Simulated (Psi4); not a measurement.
# PH (SMILES [PH]) at UCAM-B3LYP/cc-pVTZ

What is the vertical ionisation energy of PH at UCAM-B3LYP/cc-pVTZ? 

The calculation is run with Psi4 1.11.

2 further runs of the same task are left out: 1 that didn't finish, 1 set aside as unsound or not needed.

**Experimental background.**

The values here are for the free PH radical in the gas phase and its deuterated form PD, all taken from reference works. For the X ³Σ⁻ ground state, an equilibrium P–H bond length of 1.422 Å is tabulated [2]. Rotational analysis of the emission bands of ³¹P²H gives r₀ = 1.429 Å in the same state and 1.461 Å in the excited A ³Π state [3], so the bond lengthens by 0.032 Å on excitation. The r₀ values are effective lengths for the lowest vibrational level and include zero-point motion, which makes them longer than the equilibrium length by roughly 0.01 Å.

The rotational constants B₀, from the electronic emission spectrum, are 8.412 cm⁻¹ (X ³Σ⁻) and 8.025 cm⁻¹ (A ³Π) for ³¹P¹H, and 4.363 and 4.175 cm⁻¹ for the same two states of ³¹P²H [3]. Deuteration nearly halves B₀ because it almost doubles the reduced mass, while the drop from X to A in both isotopologues reflects the longer bond of the excited state. These constants also refer to the lowest vibrational level, and so lie slightly below the equilibrium constants.

The harmonic frequency ωₑ of the ground state is tabulated as 2380 cm⁻¹ [2], but this is an old value, and later measurements give about 2365 cm⁻¹. The electron affinity of the neutral radical is 1.03 eV [1].

Sources

[1] a printed reference work, on molecular dipole moments, polarizabilities and electron affinities
[2] a printed reference work, on ab initio calculations of small molecule properties
[3] a printed reference work, on spectroscopic constants of diatomic molecules

The runs below aren't set against these values.

### 1 The molecule

PH: 2 atoms, total charge 0, spin state triplet. SMILES: `[PH]`. The shape is that of a PBE0-D4/def2-TZVP optimisation.

Bond lengths: P1–H2 1.428 Å.

### 2 Energy and gradient at UCAM-B3LYP/cc-pVTZ

Contents of input.json:

```json
{
 "schema_name": "qcschema_input",
 "schema_version": 1,
 "molecule": {
  "schema_name": "qcschema_molecule",
  "schema_version": 2,
  "symbols": ["P", "H"],
  "geometry": [0.0, 0.0, -0.0276089, 0.0, 0.0, 2.67146803],
  "molecular_charge": 0,
  "molecular_multiplicity": 3,
  "fix_symmetry": "c1"
 },
 "driver": "gradient",
 "model": {
  "method": "cam-b3lyp",
  "basis": "cc-pVTZ"
 },
 "keywords": {
  "reference": "uks",
  "puream": true,
  "e_convergence": 1e-09,
  "d_convergence": 1e-08,
  "scf_type": "pk",
  "dft_radial_points": 99,
  "dft_spherical_points": 590,
  "maxiter": 100
 }
}
```

Run with:

```sh
$ psi4 --qcschema input.json -n 1 --memory 2200MB
```

stdout:

```text
[...]
  Running in c1 symmetry.
[...]
  Nuclear repulsion =    5.557455526100918
[...]
  Multiplicity = 3
[...]
  Nalpha       = 9
  Nbeta        = 7
[...]
    Number of basis functions: 48
[...]
   @UKS iter   1:  -341.88128199780044   -4.43225e-01   4.27280e-03 ADIIS/DIIS
[...]
   @UKS iter  10:  -341.89590665723529   -1.11982e-11   9.32910e-09 DIIS
[...]
   @S^2 Observed:                2.006639852E+00
[...]
    Orbital Energies [Eh]
    ---------------------
    Alpha Occupied:
       1A    -77.189397     2A     -6.651092     3A     -4.817119
       4A     -4.817119     5A     -4.808799     6A     -0.702209
       7A     -0.409097     8A     -0.314744     9A     -0.314744
    Alpha Virtual:
      10A      0.072761    11A      0.211440    12A      0.309260
      13A      0.309260    14A      0.313745    15A      0.313745
      16A      0.315772    17A      0.315772    18A      0.316456
      19A      0.431570    20A      0.614850    21A      0.866628
      22A      0.866628    23A      1.122514    24A      1.291571
      25A      1.291571    26A      1.291768    27A      1.291768
[...]
  @UKS Final Energy:  -341.89590665723529
   => Energetics <=
    Nuclear Repulsion Energy =              5.5574555261009175
    One-Electron Energy =                -483.2528161042785086
    Two-Electron Energy =                 153.7159223458253905
    DFT Exchange-Correlation Energy =     -17.9164684248830568
    Empirical Dispersion Energy =           0.0000000000000000
    VV10 Nonlocal Energy =                  0.0000000000000000
    Total Energy =                       -341.8959066572352867
[...]
 Multipole Moments:
 ------------------------------------------------------------------------------------
     Multipole            Electronic (a.u.)      Nuclear  (a.u.)        Total (a.u.)
 ------------------------------------------------------------------------------------
 L = 1.  Multiply by 2.5417464519 to convert [e a0] to [Debye]
 Dipole X            :         -0.0000000            0.0000000           -0.0000000
 Dipole Y            :         -0.0000000            0.0000000           -0.0000000
 Dipole Z            :         -1.1494419            1.3381952            0.1887534
 Magnitude           :                                                    0.1887534
[...]
  -Total Gradient:
     Atom            X                  Y                   Z
    ------   -----------------  -----------------  -----------------
       1        0.000000000000     0.000000000000    -0.000952344380
       2       -0.000000000000     0.000000000000     0.000952416294
[...]
```

The result, in JSON:

```text
{
 "driver": "gradient",
 "model": {
  "method": "cam-b3lyp",
  "basis": "cc-pVTZ"
 },
 "success": true,
 "return_result": [3.680050957884475e-13, 4.9488716426890403e-14, -0.0009523443801638387, -6.486047556736283e-16, 4.0776290722990883e-16, 0.0009524162939406611],
 "properties": {
  "calcinfo_nbasis": 48,
  "calcinfo_nmo": 48,
  "calcinfo_nalpha": 9,
  "calcinfo_nbeta": 7,
  "calcinfo_natom": 2,
  "nuclear_repulsion_energy": 5.5574555261009175,
  "return_energy": -341.8959066572353,
  "return_gradient": [3.680050957884475e-13, 4.9488716426890403e-14, -0.0009523443801638387, -6.486047556736283e-16, 4.0776290722990883e-16, 0.0009524162939406611],
  "scf_one_electron_energy": -483.2528161042785,
  "scf_two_electron_energy": 153.7159223458254,
  "scf_xc_energy": -17.916468424883057,
  "scf_dipole_moment": [-6.965231873788862e-15, -3.2950744590109646e-16, 0.18875335021781559],
  "scf_total_energy": -341.8959066572353,
  "scf_total_gradient": [3.680050957884475e-13, 4.9488716426890403e-14, -0.0009523443801638387, -6.486047556736283e-16, 4.0776290722990883e-16, 0.0009524162939406611],
  "scf_iterations": 10
 }
}
```

It took 26 s on 1 thread of Intel Xeon at 2.50GHz (Skylake/Cascade Lake), shared host; peak memory 0.57 GiB.

### 3 The doublet cation, same level

Contents of calc.inp:

```
memory 2.2 GB

molecule {
  1 2
  P      0.00000000     0.00000000    -0.02760890
  H      0.00000000     0.00000000     2.67146803
  units bohr
  symmetry c1
  no_reorient
  no_com
}

set reference uks
set puream true
set e_convergence 1e-09
set d_convergence 1e-08
set scf_type pk
set dft_radial_points 99
set dft_spherical_points 590
set maxiter 100

energy_value, wavefunction = gradient("cam-b3lyp/cc-pVTZ", return_wfn=True)
print_variables()
```

Run with:

```sh
$ psi4 -n 1 calc.inp calc.out
```

calc.out:

```text
[...]
  Running in c1 symmetry.
[...]
  Nuclear repulsion =    5.557455526100917
[...]
  Multiplicity = 2
[...]
  Nalpha       = 8
  Nbeta        = 7
[...]
    Number of basis functions: 48
[...]
   @UKS iter   1:  -341.50803406645662   -6.99769e-02   3.15819e-03 DIIS/ADIIS
[...]
   @UKS iter  10:  -341.52200441279535   -1.47224e-11   5.94864e-09 DIIS
[...]
   @S^2 Observed:                7.547215213E-01
[...]
    Orbital Energies [Eh]
    ---------------------
    Alpha Occupied:
       1A    -77.588540     2A     -7.040804     3A     -5.210349
       4A     -5.205151     5A     -5.195061     6A     -1.019193
       7A     -0.720125     8A     -0.633263
    Alpha Virtual:
       9A     -0.432181    10A     -0.189153    11A     -0.035493
      12A      0.013335    13A      0.020834    14A      0.026677
      15A      0.030030    16A      0.058431    17A      0.061252
      18A      0.063284    19A      0.189109    20A      0.333614
      21A      0.587741    22A      0.591173    23A      0.840636
      24A      0.961889    25A      0.964317    26A      0.964811
[...]
  @UKS Final Energy:  -341.52200441279535
   => Energetics <=
    Nuclear Repulsion Energy =              5.5574555261009166
    One-Electron Energy =                -477.3766273005694529
    Two-Electron Energy =                 148.0346397617726950
    DFT Exchange-Correlation Energy =     -17.7374724000994846
    Empirical Dispersion Energy =           0.0000000000000000
    VV10 Nonlocal Energy =                  0.0000000000000000
    Total Energy =                       -341.5220044127953543
[...]
 Multipole Moments:
 ------------------------------------------------------------------------------------
     Multipole            Electronic (a.u.)      Nuclear  (a.u.)        Total (a.u.)
 ------------------------------------------------------------------------------------
 L = 1.  Multiply by 2.5417464519 to convert [e a0] to [Debye]
 Dipole X            :          0.0000000            0.0000000            0.0000000
 Dipole Y            :          0.0000000            0.0000000            0.0000000
 Dipole Z            :         -1.8403445            2.2573345            0.4169900
 Magnitude           :                                                    0.4169900
[...]
  -Total Gradient:
     Atom            X                  Y                   Z
    ------   -----------------  -----------------  -----------------
       1        0.000000000000    -0.000000000000     0.001169429466
       2       -0.000000000000    -0.000000000000    -0.001169375752
[...]
```

Wall time 27 s (1 thread of Intel Xeon at 2.50GHz (Skylake/Cascade Lake), shared host); peak memory 0.57 GiB.

### 4 Outcome

Level: UCAM-B3LYP/cc-pVTZ.

| quantity | value |
| --- | --- |
| triplet PH: total energy | -341.89591 Eh |
| triplet PH: dipole moment | 0.48 D |
| triplet PH: HOMO energy (highest over α and β) | -8.56 eV |
| triplet PH: LUMO energy (lowest over α and β) | -1.86 eV |
| triplet PH: ⟨S²⟩ | 2.007 |
| triplet PH: largest force on an atom | 0.049 eV/Å |
| doublet cation: total energy | -341.52200 Eh |
| doublet cation: HOMO energy (highest over α and β) | -17.23 eV |
| doublet cation: LUMO energy (lowest over α and β) | -11.76 eV |
| doublet cation: ⟨S²⟩ | 0.755 |
| doublet cation: largest force on an atom | 0.060 eV/Å |
| vertical ionisation energy (to the doublet cation) | 10.174 eV |

What this shows: The vertical ionisation energy comes to 10.17 eV (235 kcal/mol).
